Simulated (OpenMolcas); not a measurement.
# NClO (nitrosyl chloride), step by step

Wanted: a single-point energy (HF/STO-3G), then the energy (FCI/STO-3G), then the vertical excitations of NClO (nitrosyl chloride). 

The calculation is run with OpenMolcas 26.06.

2 further runs of the same task are left out: 1 for a known fault of the program, 1 set aside as unsound or not needed.

**What is known from experiment.**

Nitrosyl chloride is a bent triatomic molecule in which nitrogen is the central atom, bonded to oxygen and to chlorine. The properties below refer to the gas and are compiled values from reference works.

The Cl–N–O angle is 113.3° in the r0 structure, which is an effective geometry for the ground vibrational level [6]. The rotational constants of that level are A0 = 2.849 cm⁻¹, B0 = 0.191 cm⁻¹ and C0 = 0.179 cm⁻¹ [6]. Since B0 and C0 differ by only 0.012 cm⁻¹ while A0 is some fifteen times larger, the molecule is a near-prolate asymmetric top. Its total dipole moment is 1.9 D [5], and its first ionisation energy is 10.87 ± 0.01 eV [4].

The enthalpy of formation of the gas from the elements is 51.71 kJ/mol at 298.15 K [1]; a second work lists the standard value as 51.7 kJ/mol [3]. For the ideal gas at 0 K it is 12.83 ± 0.2 kcal/mol [2], or about 54 kJ/mol. The difference of about 2 kJ/mol between the two temperatures is in line with the heat contents involved, as the elements together take up slightly more heat on warming than the compound does. Zero-point motion makes the 0 K enthalpy higher, by roughly 0.7 kcal/mol, than the static energy difference between the molecule and its elements.

Sources

[1] a printed reference work, on standard thermodynamic data of inorganic substances
[2] a printed reference work, on enthalpies of formation of small gas molecules
[3] a printed reference work, on standard thermodynamic properties of inorganic substances
[4] a printed reference work, on gas-phase ionization energies and ion thermochemistry of chlorine compounds
[5] a printed reference work, on dielectric and surface properties of inorganic substances
[6] a printed reference work, on rotational constants and geometry of small molecules

This is context; the session makes no direct comparison.

## 1. The structure to begin with

NClO: 3 atoms, total charge 0, spin state singlet. SMILES: `O=NCl`. The coordinates come from a GFN2-xTB relaxation.

Bond lengths: O1–N2 1.163 Å, N2–Cl3 1.793 Å. Angles: O1–N2–Cl3 115.6°.

## 2. A single-point energy at HF/STO-3G (run 1)

File step1.inp:

```
&gateway
baslib
$CurrDir
coord
3
angstrom
O        0.995450      -0.326040       0.512650
N        0.005860      -0.551390      -0.056070
Cl      -1.001310       0.877440      -0.456580
basis
STO-3G
group
NoSym
&seward
&scf
prorbitals
1 1
```

The basis set STO-3G is read from a file made from the Basis Set Exchange's data (not shown).

The run is started by

```sh
export MOLCAS_MEM=1860
pymolcas step1.inp > step1.log
```

Log:

```text
--- Start Module: gateway ---
[...]
--- Stop Module: gateway /rc=_RC_ALL_IS_WELL_ ---
--- Start Module: seward ---
[...]
      Basis functions           19
--- Stop Module: seward /rc=_RC_ALL_IS_WELL_ ---
--- Start Module: scf ---
[...]
       Convergence after  12 Iterations
[...]
::    Total SCF energy                               -582.0665093237
[...]
      Total spin, S                                     0.0000000000
[...]
      Total electronic charge=   32.000000
      Total            charge=   -0.000000
[...]
      Dipole Moment (debye):
      Origin of the operator (angstrom)=   -0.2926    0.2732   -0.1316
                   X=  1.0688E+00               Y= -6.7432E-01               Z=  5.1554E-01           Total=  1.3648E+00
      Quadrupole Moment (debye*angstrom):
[...]
--- Stop Module: scf /rc=_RC_ALL_IS_WELL_ ---
[...]
```

Run time: 1.3 s. Hardware: 1 thread of Arm Neoverse V2, shared host; peak memory 0.37 GiB.

## 3. A single-point energy at FCI/STO-3G (run 2)

File step2.inp:

```
* ClNO full CI

&GATEWAY
  BasLib=$CurrDir
  Coord
  3
  angstrom
  O        0.995450      -0.326040       0.512650
  N        0.005860      -0.551390      -0.056070
  Cl      -1.001310       0.877440      -0.456580
  Basis=STO-3G
  Group=NoSym

&SEWARD

&RASSCF
  FileOrb=$CurrDir/step1.ScfOrb
  Spin=1
  Nactel=18 0 0
  Inactive=7
  Ras2=12
  CIRoot=3 3 1
  OrbListing=Nothing
  CIOnly
```

The basis set STO-3G is read from a file made from the Basis Set Exchange's data (not shown).

The run is started by

```sh
export MOLCAS_MEM=1860
pymolcas step2.inp > step2.log
```

Log:

```text
[...]
      Basis functions           19
[...]
      Number of active orbitals                 12
[...]
      Spin quantum number                      0.0
[...]
      Active orbitals                           12
[...]
      Number of CSFs                         15730
[...]
      Number of root(s) required                 3
[...]
      printout of CI-coefficients larger than  0.05 for root  1
      energy=    -582.235387
      conf/sym  111111111111     Coeff  Weight
             1  222222222000  -0.93309 0.87065
             3  2222222u2d00   0.05301 0.00281
            11  22222222u0d0  -0.06466 0.00418
            15  2222222udud0   0.05895 0.00347
            20  2222222uudd0  -0.08069 0.00651
            31  222222220020   0.13429 0.01803
[...]
      Natural orbitals and occupation numbers for root  1
      sym 1:   1.999304   1.999634   1.990864   1.971723   1.973946   1.906041   1.997466   1.987287   1.927376   0.117360
               0.099590   0.029408
      Natural orbitals and occupation numbers for root  2
      sym 1:   1.997896   1.999277   1.984364   1.917607   1.966036   1.959148   1.998590   1.998009   1.029333   1.041122
               0.080832   0.027785
      Natural orbitals and occupation numbers for root  3
      sym 1:   1.999561   1.997854   1.992401   1.964997   1.978702   1.961031   1.030482   1.998911   1.914027   1.038638
               0.094334   0.029062
[...]
::    RASSCF root number  1 Total energy:   -582.23538695
::    RASSCF root number  2 Total energy:   -582.13075449
::    RASSCF root number  3 Total energy:   -582.03848217
[...]
      Dipole Moment (debye):
      Origin of the operator (angstrom)=   -0.2926    0.2732   -0.1316
                   X= -8.3880E-01               Y=  1.2371E+00               Z= -3.2848E-01           Total=  1.5304E+00
      Quadrupole Moment (debye*angstrom):
[...]
```

Wall time 9.9 s (1 thread of Arm Neoverse V2, shared host); peak memory 0.37 GiB.

The roots found:

| excited state | energy (eV) |
| --- | --- |
| 1 | 2.847 |
| 2 | 5.358 |

## 4. The excited states at FCI/STO-3G (run 3)

File step3.inp:

```
* ClNO full CI
&GATEWAY
BasLib = $CurrDir
Coord
3
angstrom
O        0.995450      -0.326040       0.512650
N        0.005860      -0.551390      -0.056070
Cl      -1.001310       0.877440      -0.456580
Basis = STO-3G
Group = NoSym
&SEWARD
&RASSCF
FileOrb = $CurrDir/step1.ScfOrb
Spin = 1
Nactel = 18 0 0
Inactive = 7
Ras2 = 12
CIRoot = 4 4 1
OrbListing = Nothing
CIOnly
&RASSI
NrOfJobIphs = 1 all
```

The basis set STO-3G is read from a file made from the Basis Set Exchange's data (not shown).

The run is started by

```sh
export MOLCAS_MEM=1860
pymolcas step3.inp > step3.log
```

Log:

```text
[...]
      Basis functions           19
[...]
      Number of active orbitals                 12
[...]
      Spin quantum number                      0.0
[...]
      Active orbitals                           12
[...]
      Number of CSFs                         15730
[...]
      Number of root(s) required                 4
[...]
      Natural orbitals and occupation numbers for root  1
      sym 1:   1.999304   1.999634   1.990864   1.971723   1.973946   1.906042   1.997466   1.987287   1.927377   0.117360
               0.099589   0.029408
      Natural orbitals and occupation numbers for root  2
      sym 1:   1.997896   1.999277   1.984364   1.917608   1.966036   1.959148   1.998590   1.998009   1.029333   1.041122
               0.080832   0.027785
      Natural orbitals and occupation numbers for root  3
      sym 1:   1.999561   1.997854   1.992401   1.964997   1.978702   1.961032   1.030482   1.998910   1.914026   1.038637
               0.094335   0.029063
      Natural orbitals and occupation numbers for root  4
      sym 1:   1.997676   1.999539   1.999007   1.956832   1.976330   1.952700   1.989703   1.177914   1.792366   0.873692
               0.254720   0.029520
[...]
::    RASSCF root number  1 Total energy:   -582.23538695
::    RASSCF root number  2 Total energy:   -582.13075449
[...]
      Dipole Moment (debye):
      Origin of the operator (angstrom)=   -0.2926    0.2732   -0.1316
                   X= -5.7805E-01               Y=  1.1091E+00               Z= -1.9878E-01           Total=  1.2664E+00
      Quadrupole Moment (debye*angstrom):
[...]
::    RASSI State    1     Total energy:    -582.23538695414140
::    RASSI State    2     Total energy:    -582.13075448908558
::    RASSI State    3     Total energy:    -582.03848217033897
::    RASSI State    4     Total energy:    -582.03242976390220
[...]
```

Wall time 60 s (1 thread of Arm Neoverse V2, shared host); peak memory 0.37 GiB.

The roots found:

| excited state | energy (eV) | strength |
| --- | --- | --- |
| 1 | 2.847 | 0.0011 |
| 2 | 5.358 | 0.0003 |
| 3 | 5.523 | 0.0008 |

## 5. Outcome

```
                                                            quantity          value
                                      run 1, HF/STO-3G: total energy  -582.06651 Eh
                                     run 1, HF/STO-3G: dipole moment         1.36 D
                                       run 1, HF/STO-3G: HOMO energy       -9.80 eV
                                       run 1, HF/STO-3G: LUMO energy        4.31 eV
                                     run 1, HF/STO-3G: HOMO–LUMO gap       14.11 eV
                                     run 2, FCI/STO-3G: total energy  -582.23539 Eh
                       run 2, FCI/STO-3G: dipole moment (CI density)         1.58 D
run 2, FCI/STO-3G: lowest excitation energy within this active space        2.85 eV
```

Mulliken charges (run 1, HF/STO-3G) run from -0.12 on Cl3 to +0.14 on N2; they depend strongly on the basis. Excitation energies in a minimal basis are rough.
